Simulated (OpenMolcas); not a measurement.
# doublet [SiH2]+: levels of theory compared

We compute a comparison of 5 runs (UHF/3-21G, UB3LYP/6-31G*, U-revPBE/aug-cc-pVTZ, UM06-2X/aug-cc-pVTZ) of doublet [SiH2]+. 

The calculation is run with OpenMolcas 26.06.

**What is known from experiment.**

Silylene is a bent molecule with a singlet ground state, in which silicon keeps a lone pair of largely s character and binds the two hydrogens mainly through its p orbitals, so that the H–Si–H angle lies close to a right angle. Reference works give this angle as 92.5° [1] and, for the effective r₀ structure, 92.1° [4]; the Si–H bond length is given as 0.1516 nm [1].

The compiled rotational constants of the ground vibrational level are A₀ = 8.096 cm⁻¹, B₀ = 7.021 cm⁻¹ and C₀ = 3.700 cm⁻¹ [4]. Zero-point motion lowers them slightly, by roughly 2% or less, from the constants of the static equilibrium geometry.

The lone pair also governs the lowest singlet excitation, Ã ¹B₁ ← X̃¹A₁, which promotes one of its electrons into the empty out-of-plane p orbital. Laser-induced fluorescence in silane or disilane plasmas uses excitation at 580 nm [5]. This wavelength pumps a single vibronic band, and is neither an absorption maximum nor a vertical excitation energy.

For the energy of forming the molecule from the elements, a reference work gives an enthalpy of 273 ± 2 kJ/mol for the singlet at 298 K [3]. Older compiled values are lower: kinetic work is quoted at 243, 248, 254 ± 5 and 256 ± 5 kJ/mol [1], and another compilation gives 245.2 ± 15 kJ/mol at 298 K [2]. Later work supports a value near 273 kJ/mol, which is therefore the one to set beside a calculation. The comparison requires the singlet state, since the triplet lies well above it. As compiled figures, these values suit a general check of structure and energetics better than a fine test of method.

Sources

[1] a printed reference work, on structures and heats of formation of silylenes
[2] a printed reference work, on heats of formation of free radicals
[3] a printed reference work, on enthalpies of formation of free radicals
[4] a printed reference work, on rotational constants and geometry of small molecules
[5] a printed reference work, on laser-induced fluorescence detection of plasma species

The runs below aren't set against these values.

## (1) The structure to begin with

The species is [SiH2]+ (3 atoms), meant as a doublet with charge +1. As SMILES of the parent species, `[SiH2]`. Geometry: relaxed at PBE0-D4/def2-TZVP. That shape belongs to the parent species and isn't relaxed for this state.

Bond lengths: Si1–H2 1.525 Å, Si1–H3 1.525 Å. Angles: H2–Si1–H3 91.2°.

## (2) The energy at UHF/3-21G (run 1)

coord.xyz reads:

```xyz
3

Si    -0.491200     0.468600    -0.213600
H      0.840300     0.578600     0.522500
H     -0.349100    -1.047200    -0.308900
```

calc.inp reads:

```
>>> EXPORT MOLCAS_PRINT=2

&GATEWAY
  BASLIB=$CurrDir
  COORD=coord.xyz
  BASIS=3-21G
  GROUP=NoSym

&SEWARD

&SCF
  UHF
  CHARGE=1
  SPIN=2
  THRESHOLDS=1e-10 1e-07 1e-07 1e-05
  PRORBITALS=1
```

The basis set 3-21G is read from a file made from the Basis Set Exchange's data (not shown).

The run is started by

```
export MOLCAS_MEM=1860
pymolcas calc.inp > calc.log
```

Standard output:

```text
--- Start Module: gateway ---
[...]
--- Stop Module: gateway /rc=_RC_ALL_IS_WELL_ ---
--- Start Module: seward ---
[...]
      Basis functions           17
--- Stop Module: seward /rc=_RC_ALL_IS_WELL_ ---
--- Start Module: scf ---
[...]
       Convergence after  14 Iterations
[...]
::    Total SCF energy                               -288.1724470943
[...]
      Total spin, S                                     0.5015873372
[...]
      Total electronic charge=   15.000000
      Total            charge=    1.000000
[...]
      Dipole Moment (debye):
      Origin of the operator (angstrom)=   -0.4417    0.4214   -0.1921
                   X= -3.9229E-01               Y=  3.7426E-01               Z= -1.7059E-01           Total=  5.6838E-01
      Center of Charge (angstrom)
[...]
--- Stop Module: scf /rc=_RC_ALL_IS_WELL_ ---
[...]
```

Wall time 1.1 s (1 thread of Intel Xeon 6975P-C (Granite Rapids), shared host); peak memory 0.37 GiB.

## (3) The energy at UB3LYP/6-31G(d) (spherical functions) (run 2)

run.input reads:

```
* H2Si Kohn-Sham DFT

&GATEWAY
  BASLIB
  $CurrDir
  COORD
  3
  bohr
  Si    -0.92823347     0.88552566    -0.40364550
  H      1.58793686     1.09339554     0.98738190
  H     -0.65970339    -1.97892120    -0.58373640
  BASIS
  6-31Gs
  GROUP
  NoSym

&SEWARD
  GRIDINPUT
  Grid=UltraFine
  End of Grid

&SCF
  UHF
  CHARGE
  1
  SPIN
  2
  KSDFT
  B3LYP
  THRESHOLDS
  1e-10 1e-07 1e-07 1e-05
  PRORBITALS
  1 1
```

The basis set 6-31G* is read from a file made from the Basis Set Exchange's data (not shown).

The run is started by

```
export MOLCAS_MEM=1860
pymolcas run.input > run.log
```

Standard output:

```text
--- Start Module: gateway ---
[...]
--- Stop Module: gateway /rc=_RC_ALL_IS_WELL_ ---
--- Start Module: seward ---
[...]
      Basis functions           22
--- Stop Module: seward /rc=_RC_ALL_IS_WELL_ ---
--- Start Module: scf ---
[...]
       Convergence after  14 Iterations
[...]
::    Total KS-DFT energy                            -290.2642650425
[...]
      Total spin, S                                     0.5011641560
[...]
      Total electronic charge=   15.000000
      Total            charge=    1.000000
[...]
      Dipole Moment (debye):
      Origin of the operator (angstrom)=   -0.4417    0.4214   -0.1921
                   X= -1.4338E-01               Y=  1.3680E-01               Z= -6.2348E-02           Total=  2.0775E-01
      Center of Charge (angstrom)
[...]
--- Stop Module: scf /rc=_RC_ALL_IS_WELL_ ---
[...]
```

Wall time 3.6 s (1 thread of Intel Xeon 6975P-C (Granite Rapids), shared host); peak memory 0.37 GiB.

Runs 3 to 4 aren't shown in full; the table further down has their settings and results.

## (4) A single-point energy at UM06-2X/aug-cc-pVTZ (run 5)

job.inp reads:

```
&GATEWAY
BasLib=$CurrDir
BasisSet
Si.aug-cc-pVTZ....
Si1 -0.491200 0.468600 -0.213600 angstrom
End of Basis
BasisSet
H.aug-cc-pVTZ....
H2 0.840300 0.578600 0.522500 angstrom
H3 -0.349100 -1.047200 -0.308900 angstrom
End of Basis
&SEWARD
GridInput
Grid=UltraFine
End of Grid
&SCF
UHF
Charge=1
Spin=2
KSDFT=M062X
Thresholds=1e-10 1e-07 1e-07 1e-05
PrOrbitals=1 2
```

The basis set aug-cc-pVTZ is read from a file made from the Basis Set Exchange's data (not shown).

The run is started by

```
export MOLCAS_MEM=1860
pymolcas job.inp > job.log
```

Standard output:

```text
--- Start Module: gateway ---
[...]
--- Stop Module: gateway /rc=_RC_ALL_IS_WELL_ ---
--- Start Module: seward ---
[...]
      Basis functions           96
--- Stop Module: seward /rc=_RC_ALL_IS_WELL_ ---
[...]
--- Start Module: scf ---
[...]
       Convergence after  15 Iterations
[...]
::    Total KS-DFT energy                            -290.2496573772
[...]
      Total spin, S                                     0.5012318514
[...]
      Total electronic charge=   15.000000
      Total            charge=    1.000000
[...]
      Dipole Moment (debye):
      Origin of the operator (angstrom)=   -0.4417    0.4214   -0.1921
                   X= -2.2308E-01               Y=  2.1281E-01               Z= -9.7005E-02           Total=  3.2321E-01
      Center of Charge (angstrom)
[...]
--- Stop Module: scf /rc=_RC_ALL_IS_WELL_ ---
[...]
```

It took 28 s on 1 thread of Intel Xeon 6975P-C (Granite Rapids), shared host; peak memory 0.53 GiB.

## (5) The series

```
run                                level  integration grid  Cartesian functions  energy (Eh)  HOMO energy (eV)  LUMO energy (eV)   ⟨S²⟩  wall time
  1                            UHF/3-21G                 –                   no  -288.172447            -18.98             -7.87  0.753      1.1 s
  2  UB3LYP/6-31G* (spherical functions)         UltraFine                   no  -290.264265            -15.62            -12.25  0.752      3.6 s
  3  UB3LYP/6-31G* (Cartesian functions)         UltraFine                  yes  -290.266043            -15.62            -12.25  0.752      3.6 s
  4                 U-revPBE/aug-cc-pVTZ         UltraFine                   no  -290.216940            -14.66            -12.69  0.753       20 s
  5                  UM06-2X/aug-cc-pVTZ         UltraFine                   no  -290.249657            -16.81            -11.18  0.752       28 s
```

## (6) Summary of results

```
                                 quantity          value
                      run 5: total energy  -290.24966 Eh
run 5: HOMO energy (highest over α and β)      -16.81 eV
 run 5: LUMO energy (lowest over α and β)      -11.18 eV
                              run 5: ⟨S²⟩          0.752
```

In words: Totals of different functionals can't be ranked against each other. All runs together took 56 s, the longest 28 s.
